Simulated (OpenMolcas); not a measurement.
**PbTe (SMILES [Te][Pb]), step by step**

Aim: the energy (singlet PbTe, HF/ANO-R0), then a single-point energy (singlet PbTe, CASSCF(4,4)/ANO-R1), then a single-point energy (singlet PbTe, CASPT2(4,4)/ANO-R1), then the energy (doublet PbTe+, CASPT2(3,4)/ANO-R1) of PbTe. 

Program for the calculation: OpenMolcas 26.06.

**Experimental background.**

These values, all taken from reference works, describe the free molecule and not the rock-salt crystal. The equilibrium bond length from microwave spectroscopy is $r_e = 2.5950$ Å [2]. It corresponds to the minimum of a computed potential curve, with no correction for vibrational averaging.

The harmonic frequency of the $X\,^1\Sigma$ ground state is $\omega_e = 211.8\ \mathrm{cm^{-1}}$, from an old compilation based on the band heads of electronic spectra [3]. It is to be compared with a harmonic frequency, though heads are displaced from band origins, so agreement to the last digit means little.

Band heads also give $\omega_e$ for five excited states: $141.37\ \mathrm{cm^{-1}}$ for $A$, $145.51\ \mathrm{cm^{-1}}$ for $B$, $142.6\ \mathrm{cm^{-1}}$ for $D$, $176.4\ \mathrm{cm^{-1}}$ for $F$ and $159.6\ \mathrm{cm^{-1}}$ for $G$ [3]. All lie below the ground-state value. In so heavy a molecule spin-orbit coupling mixes the excited states, and a calculation has to include it before its states can be matched to these.

The compiled bond dissociation enthalpy, for PbTe going to Pb and Te, is $249.8 \pm 10\ \mathrm{kJ\,mol^{-1}}$ [1], which makes it a coarse test. Here spin-orbit coupling is decisive: it lowers the separated atoms by roughly $1.3$ eV in total and the molecule by much less, so a calculation without it overbinds.

Sources

[1] a printed reference work, on cation exchange thermodynamics in metal chalcogenide nanomaterials
[2] a printed reference work, on gas-phase molecular structures of inorganic molecules
[3] a printed reference work, on spectroscopic constants of diatomic molecules

The runs below aren't set against these values.

**1. The system as given**

The species is PbTe (2 atoms), meant as a singlet with charge 0. As SMILES, `[Te][Pb]`. The shape comes from GFN2-xTB, which is rough for such elements, and wasn't checked as a minimum.

Bond lengths: Te1–Pb2 2.572 Å.

**2. A single-point energy at HF/ANO-R0 (sfX2C) (run 1)**

step1.input

```
&gateway
 coord
 2
 angstrom
 Te       0.000000       0.000000       0.000000
 Pb       0.000000       0.000000       2.571910
 basis=ANO-R0
 group=NoSym

&seward

&scf
 prorbitals=0
```

Command:

```console
export MOLCAS_MEM=1860
pymolcas step1.input > step1.log
```

The program printed:

```text
--- Start Module: gateway ---
[...]
--- Stop Module: gateway /rc=_RC_ALL_IS_WELL_ ---
--- Start Module: seward ---
[...]
      Basis functions           70
--- Stop Module: seward /rc=_RC_ALL_IS_WELL_ ---
[...]
--- Start Module: scf ---
[...]
       Convergence after   9 Iterations
[...]
::    Total SCF energy                             -27671.0926098919
[...]
      Total spin, S                                     0.0000000000
[...]
      Total electronic charge=  134.000000
      Total            charge=   -0.000000
[...]
      Dipole Moment (debye):
      Origin of the operator (angstrom)=    0.0000    0.0000    1.5831
                   X=  1.9774E-13               Y= -7.5508E-13               Z=  2.8737E+00           Total=  2.8737E+00
      Quadrupole Moment (debye*angstrom):
[...]
--- Stop Module: scf /rc=_RC_ALL_IS_WELL_ ---
[...]
```

Wall time 13 s (1 thread of Arm Neoverse V1, shared host); peak memory 0.45 GiB.

**3. The energy at CASSCF(4,4)/ANO-R1 (sfX2C, RICD fitting) (run 2)**

step2.inp

```
* PbTe CASSCF
&GATEWAY
Coord
2
angstrom
Te       0.000000       0.000000       0.000000
Pb       0.000000       0.000000       2.571910
Basis = ANO-R0
Group = NoSym
&SEWARD
&RASSCF
FileOrb = $CurrDir/step1.ScfOrb
Spin = 1
Nactel = 4 0 0
Inactive = 65
Ras2 = 4
OrbListing = Nothing
>>> COPY $Project.RunFile RUNFIL1
>>> COPY $Project.RasOrb INPORB
&GATEWAY
Coord
2
angstrom
Te       0.000000       0.000000       0.000000
Pb       0.000000       0.000000       2.571910
Basis = ANO-R1
Group = NoSym
RICD
&SEWARD
>>> COPY $Project.RunFile RUNFIL2
&EXPBAS
&RASSCF
FileOrb = $Project.ExpOrb
Spin = 1
Nactel = 4 0 0
Inactive = 65
Ras2 = 4
OrbListing = Nothing
OrbAppear = Compact
```

Command:

```console
export MOLCAS_MEM=1860
pymolcas step2.inp > step2.log
```

The program printed:

```text
--- Start Module: gateway ---
[...]
--- Stop Module: gateway /rc=_RC_ALL_IS_WELL_ ---
[...]
      Basis functions           70
[...]
      Number of active orbitals                  4
[...]
      Spin quantum number                      0.0
[...]
      Active orbitals                            4
[...]
      Number of CSFs                            20
[...]
      Number of root(s) required                 1
[...]
      Convergence after 14 iterations
[...]
      printout of CI-coefficients larger than  0.05 for root  1
      energy=  -27671.133844
      conf/sym  1111     Coeff  Weight
             1  2200  -0.94745 0.89766
             8  2002   0.16215 0.02629
            10  udud   0.14446 0.02087
            12  0220   0.16215 0.02629
            15  uudd  -0.13304 0.01770
            17  u0d2  -0.06269 0.00393
[...]
      Natural orbitals and occupation numbers for root  1
      sym 1:   1.894849   1.894849   0.105151   0.105151
      ************************************************************************************************************************
      *                                                    Final results                                                     *
[...]
::    RASSCF root number  1 Total energy: -27671.13384448
[...]
      Basis functions          102
[...]
--- Start Module: expbas ---
[...]
--- Stop Module: expbas /rc=_RC_ALL_IS_WELL_ ---
--- Start Module: rasscf ---
[...]
      Convergence after 22 iterations
[...]
      Natural orbitals and occupation numbers for root  1
      sym 1:   1.918161   1.918161   0.081839   0.081839
      ************************************************************************************************************************
      *                                                    Final results                                                     *
[...]
::    RASSCF root number  1 Total energy: -27671.17123143
[...]
      Total electronic charge=  134.000000
      Total            charge=   -0.000000
[...]
      Dipole Moment (debye):
      Origin of the operator (angstrom)=    0.0000    0.0000    1.5831
                   X= -7.3186E-13               Y=  1.9401E-11               Z=  2.2772E+00           Total=  2.2772E+00
      Quadrupole Moment (debye*angstrom):
[...]
--- Stop Module: rasscf /rc=_RC_ALL_IS_WELL_ ---
[...]
```

Wall time 59 s (1 thread of Arm Neoverse V1, shared host); peak memory 0.47 GiB.

Run 3 isn't shown in full; the table further down has it.

**4. The doublet cation: the energy at CASPT2(3,4)/ANO-R1 (sfX2C, RICD fitting, ipea shift 0.25 Eh, pt2 variant SS) (run 4)**

step4.inp

```
&GATEWAY
 COORD
 2
 angstrom
 Te       0.000000       0.000000       0.000000
 Pb       0.000000       0.000000       2.571910
 BASIS=ANO-R1
 GROUP=NoSym
 RICD

&SEWARD

&RASSCF
 FILEORB=$CurrDir/step2.RasOrb
 SPIN=2
 NACTEL=3 0 0
 INACTIVE=65
 RAS2=4
 ORBLISTING=Nothing
 ORBAPPEAR=Compact

&CASPT2
 IMAGINARY=0.2
```

Command:

```console
export MOLCAS_MEM=1860
pymolcas step4.inp > step4.log
```

The program printed:

```text
--- Start Module: gateway ---
[...]
--- Stop Module: gateway /rc=_RC_ALL_IS_WELL_ ---
[...]
      Basis functions          102
[...]
--- Start Module: rasscf ---
[...]
      Number of active orbitals                  4
[...]
      Spin quantum number                      0.5
[...]
      Active orbitals                            4
[...]
      Number of CSFs                            20
[...]
      Number of root(s) required                 1
[...]
      Convergence after 17 iterations
[...]
      printout of CI-coefficients larger than  0.05 for root  1
      energy=  -27670.882478
      conf/sym  1111     Coeff  Weight
             2  u200   0.98228 0.96487
             6  ud0u   0.06047 0.00366
            14  u002  -0.13553 0.01837
            17  0uud  -0.09407 0.00885
      Natural orbitals and occupation numbers for root  1
      sym 1:   0.989799   1.944734   0.011637   0.053830
      ************************************************************************************************************************
      *                                                    Final results                                                     *
[...]
::    RASSCF root number  1 Total energy: -27670.88247795
[...]
      Total electronic charge=  133.000000
      Total            charge=    1.000000
[...]
      Dipole Moment (debye):
      Origin of the operator (angstrom)=    0.0000    0.0000    1.5831
                   X=  1.2811E-12               Y= -5.6635E-13               Z=  1.3192E+00           Total=  1.3192E+00
      Center of Charge (angstrom)
[...]
--- Stop Module: rasscf /rc=_RC_ALL_IS_WELL_ ---
[...]
--- Start Module: caspt2 ---
[...]
      E2 (Variational):          -0.7790223738
      Total energy:          -27671.6615003207
[...]
      Reference weight:           0.84657
[...]
::    CASPT2 Root  1     Total energy: -27671.66150032
[...]
--- Stop Module: caspt2 /rc=_RC_ALL_IS_WELL_ ---
[...]
```

It took 44 s on 1 thread of Arm Neoverse V1, shared host; peak memory 0.47 GiB.

**5. The series**

```tsv
run	level	integral approximation	active rule	partner	energy (Eh)	dipole moment (D) of the reference	wall time
1	HF/ANO-R0 (sfX2C)	none	–	base	-27671.092610	2.87	13 s
2	CASSCF(4,4)/ANO-R1 (sfX2C, RICD fitting)	RICD	frontier window	base	-27671.171231	2.28	59 s
3	CASPT2(4,4)/ANO-R1 (sfX2C, RICD fitting, ipea shift 0.25 Eh, pt2 variant SS)	RICD	frontier window	base	-27671.966869	2.28	38 s
4	CASPT2(3,4)/ANO-R1 (sfX2C, RICD fitting, ipea shift 0.25 Eh, pt2 variant SS)	RICD	frontier window	cation	-27671.661500	–	44 s
```

**6. What came out**

| quantity | value |
| --- | --- |
| doublet cation: total energy | -27671.66150 Eh |
| vertical ionisation energy (to the doublet cation) | 8.309 eV |

**Reading.** Removing an electron at fixed nuclei costs 8.31 eV (192 kcal/mol). In run 1 the basis is minimal, so the values are rough. All runs together took 2.6 min, the longest 59 s.
